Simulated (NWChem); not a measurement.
# SOF2 (thionyl fluoride) at CAM-B3LYP/SBKJC-VDZ (core potential)

What is the vertical ionisation energy of SOF2 (thionyl fluoride) at CAM-B3LYP/SBKJC-VDZ (core potential)? 

The results are computed with NWChem 7.3.0.

**What is known from experiment.**

Rotational spectroscopy of the gas gives, in the A-reduction, $A = 8614.8$ MHz, $B = 8356.95$ MHz and $C = 4952.94$ MHz, as compiled in a reference work [4]. These constants include vibrational averaging, which usually leaves them a few tenths of a percent below those of the static equilibrium structure. That difference far exceeds the last digits quoted, so a calculation without vibrational corrections should not be judged by them.

The molecule is pyramidal, with sulfur at the apex. Compiled bond lengths are $141.2$ pm for S–O [1] and $1.585 \pm 0.005$ Å for S–F [2]. The F–S–O angle is $106.8^\circ$ [1] and the F–S–F angle $92.8 \pm 1^\circ$ [2]. A rigid molecule built from these four values, with the most abundant isotopes, reproduces the three rotational constants to roughly $0.1\,\%$. This shows that the figures are mutually consistent, but not that they are independent.

The total dipole moment is $1.63$ D, also a compiled value [3]. By symmetry it lies in the mirror plane that contains the S–O bond.

The F 1s binding energy depends most on an outside calibration. Gas-phase photoelectron spectroscopy with Mg K$\alpha$ radiation puts it at $693.6$ eV, on a scale where F 1s of CHF$_3$ lies at $694.4$ eV [5]. Any revision of that reference moves the value equally. A Hartree–Fock orbital energy omits the relaxation around the core hole and so overestimates the binding energy.

Sources

[1] a printed reference work, on bond angles and electron pair repulsion in molecules
[2] a printed reference work, on bond lengths and angles of inorganic molecules
[3] a printed reference work, on dielectric and dipole properties of inorganic substances
[4] a printed reference work, on rotational and centrifugal distortion constants of asymmetric rotors
[5] a printed reference work, on fluorine core-level binding energies from photoelectron spectroscopy

The runs below aren't set against these values.

## 1. Starting point

The species is SOF2 (4 atoms), meant as a singlet with charge 0. SMILES: `O=S(F)F`. The coordinates come from a PBE0-D4/def2-TZVP relaxation.

Bond lengths: O1–S2 1.419 Å, S2–F3 1.588 Å, S2–F4 1.588 Å. Angles: O1–S2–F3 106.5°, O1–S2–F4 106.4°, F3–S2–F4 93.0°.

## 2. A single-point energy at CAM-B3LYP/SBKJC-VDZ (core potential)

Contents of f2os.nw:

```
start f2os
title "F2OS energy"
memory total 2200 mb
geometry units angstrom noautosym nocenter noautoz
 O      0.932400     0.066600    -1.017800
 S     -0.151300    -0.426200    -0.245700
 F     -1.124400     0.804200     0.000400
 F      0.343300    -0.444600     1.263100
end
basis spherical bse
 O library SBKJC-VDZ
 S library SBKJC-VDZ
 F library SBKJC-VDZ
end
ecp bse
 O library SBKJC-VDZ
 S library SBKJC-VDZ
 F library SBKJC-VDZ
end
dft
 xc xcamb88 1.00 lyp 0.81 vwn_5 0.19 hfexch 1.00
 cam 0.33 cam_alpha 0.19 cam_beta 0.46
 mult 1
 grid fine
 convergence energy 1e-08
 direct
 maxiter 100
 mulliken
 noprint "final vectors analysis"
end
task dft energy
```

Started as:

```bash
nwchem f2os.nw > f2os.out
```

The program printed:

```text
[...]
          Wavefunction type:  closed shell.
          No. of atoms     :     4
          No. of electrons :    26
[...]
          Charge           :     0
          Spin multiplicity:     1
[...]
          AO basis - number of functions:    32
[...]
              XC Information
              --------------
                     Hartree-Fock (Exact) Exchange  1.000
                   CAM-Becke88 Exchange Functional  1.000
                      VWN V Correlation Functional  0.190 local
              Lee-Yang-Parr Correlation Functional  0.810
[...]
 d= 0,ls=0.0,diis     1    -73.9385407311 -1.45D+02  6.06D-02  1.04D+00     0.6
[...]
 d= 0,ls=0.0,diis     9    -74.1076304759 -3.65D-09  5.20D-06  4.82D-09     3.9
         Total DFT energy =      -74.107630475939
      One electron energy =     -263.690027867047
           Coulomb energy =      133.495590193257
    Exchange-Corr. energy =      -15.026832313768
 Nuclear repulsion energy =       71.113639511620
[...]
      Total Density - Mulliken Population Analysis
     ---------------------------------------------
    Atom       Charge   Shell Charges
 -----------   ------   -------------------------------------------------------
    1 O    6     6.38   1.45  3.54  0.40  0.98
    2 S    6     5.09   1.55  2.89  0.45  0.19
    3 F    7     7.27   1.50  4.15  0.42  1.20
    4 F    7     7.27   1.50  4.15  0.42  1.20
[...]
```

Run time: 4.5 s. Hardware: 1 thread of Intel Xeon Platinum 8259CL at 2.50GHz (Skylake/Cascade Lake), shared host; peak memory 0.11 GiB.

## 3. The doublet cation, same level

Contents of f2os.nw:

```
start f2os
title "F2OS"
memory 2200 mb
charge 1
geometry units angstroms noautosym nocenter noautoz
   O      0.932400     0.066600    -1.017800
   S     -0.151300    -0.426200    -0.245700
   F     -1.124400     0.804200     0.000400
   F      0.343300    -0.444600     1.263100
end
basis spherical bse
   * library SBKJC-VDZ
end
ecp bse
   O library SBKJC-VDZ
   S library SBKJC-VDZ
   F library SBKJC-VDZ
end
dft
   xc xcamb88 1.00 lyp 0.81 vwn_5 0.19 hfexch 1.00
   cam 0.33 cam_alpha 0.19 cam_beta 0.46
   mult 2
   grid fine
   convergence energy 1e-08
   direct
   iterations 100
   mulliken
   print low
end
task dft energy
```

Started as:

```bash
nwchem f2os.nw > f2os.out
```

The program printed:

```text
[...]
 d= 0,ls=0.0,diis     1    -73.3008056202 -1.44D+02  3.77D-02  4.63D-01     0.8
[...]
 d= 0,ls=0.0,diis    14    -73.6332736093 -2.87D-09  1.72D-06  1.04D-09     8.2
[...]
         Total DFT energy =      -73.633273609345
      One electron energy =     -255.618210804005
           Coulomb energy =      125.470615802151
    Exchange-Corr. energy =      -14.599318119111
 Nuclear repulsion energy =       71.113639511620
[...]
      Total Density - Mulliken Population Analysis
     ---------------------------------------------
    Atom       Charge   Shell Charges
 -----------   ------   -------------------------------------------------------
    1 O    6     6.00   1.49  3.41  0.40  0.69
    2 S    6     4.77   1.52  2.90  0.30  0.05
    3 F    7     7.12   1.52  4.09  0.44  1.07
    4 F    7     7.12   1.52  4.09  0.44  1.07
[...]
      <S2> =      0.7632 (Exact =     0.7500)
[...]
```

Wall time 9 s (1 thread of Intel Xeon Platinum 8259CL at 2.50GHz (Skylake/Cascade Lake), shared host); peak memory 0.11 GiB.

## 4. Results

Level: CAM-B3LYP/SBKJC-VDZ (core potential).

| quantity | value |
| --- | --- |
| singlet SOF2: total energy | -74.10763 Eh |
| singlet SOF2: dipole moment | 2.52 D |
| doublet cation: total energy | -73.63327 Eh |
| doublet cation: ⟨S²⟩ | 0.763 |
| vertical ionisation energy (to the doublet cation) | 12.908 eV |

In words: Removing an electron at fixed nuclei costs 12.91 eV (1245 kJ/mol). Mulliken charges (singlet SOF2) run from -0.38 on O1 to +0.91 on S2; they depend strongly on the basis. Mulliken charges (doublet cation) run from -0.12 on F3 to +1.23 on S2; they depend strongly on the basis.
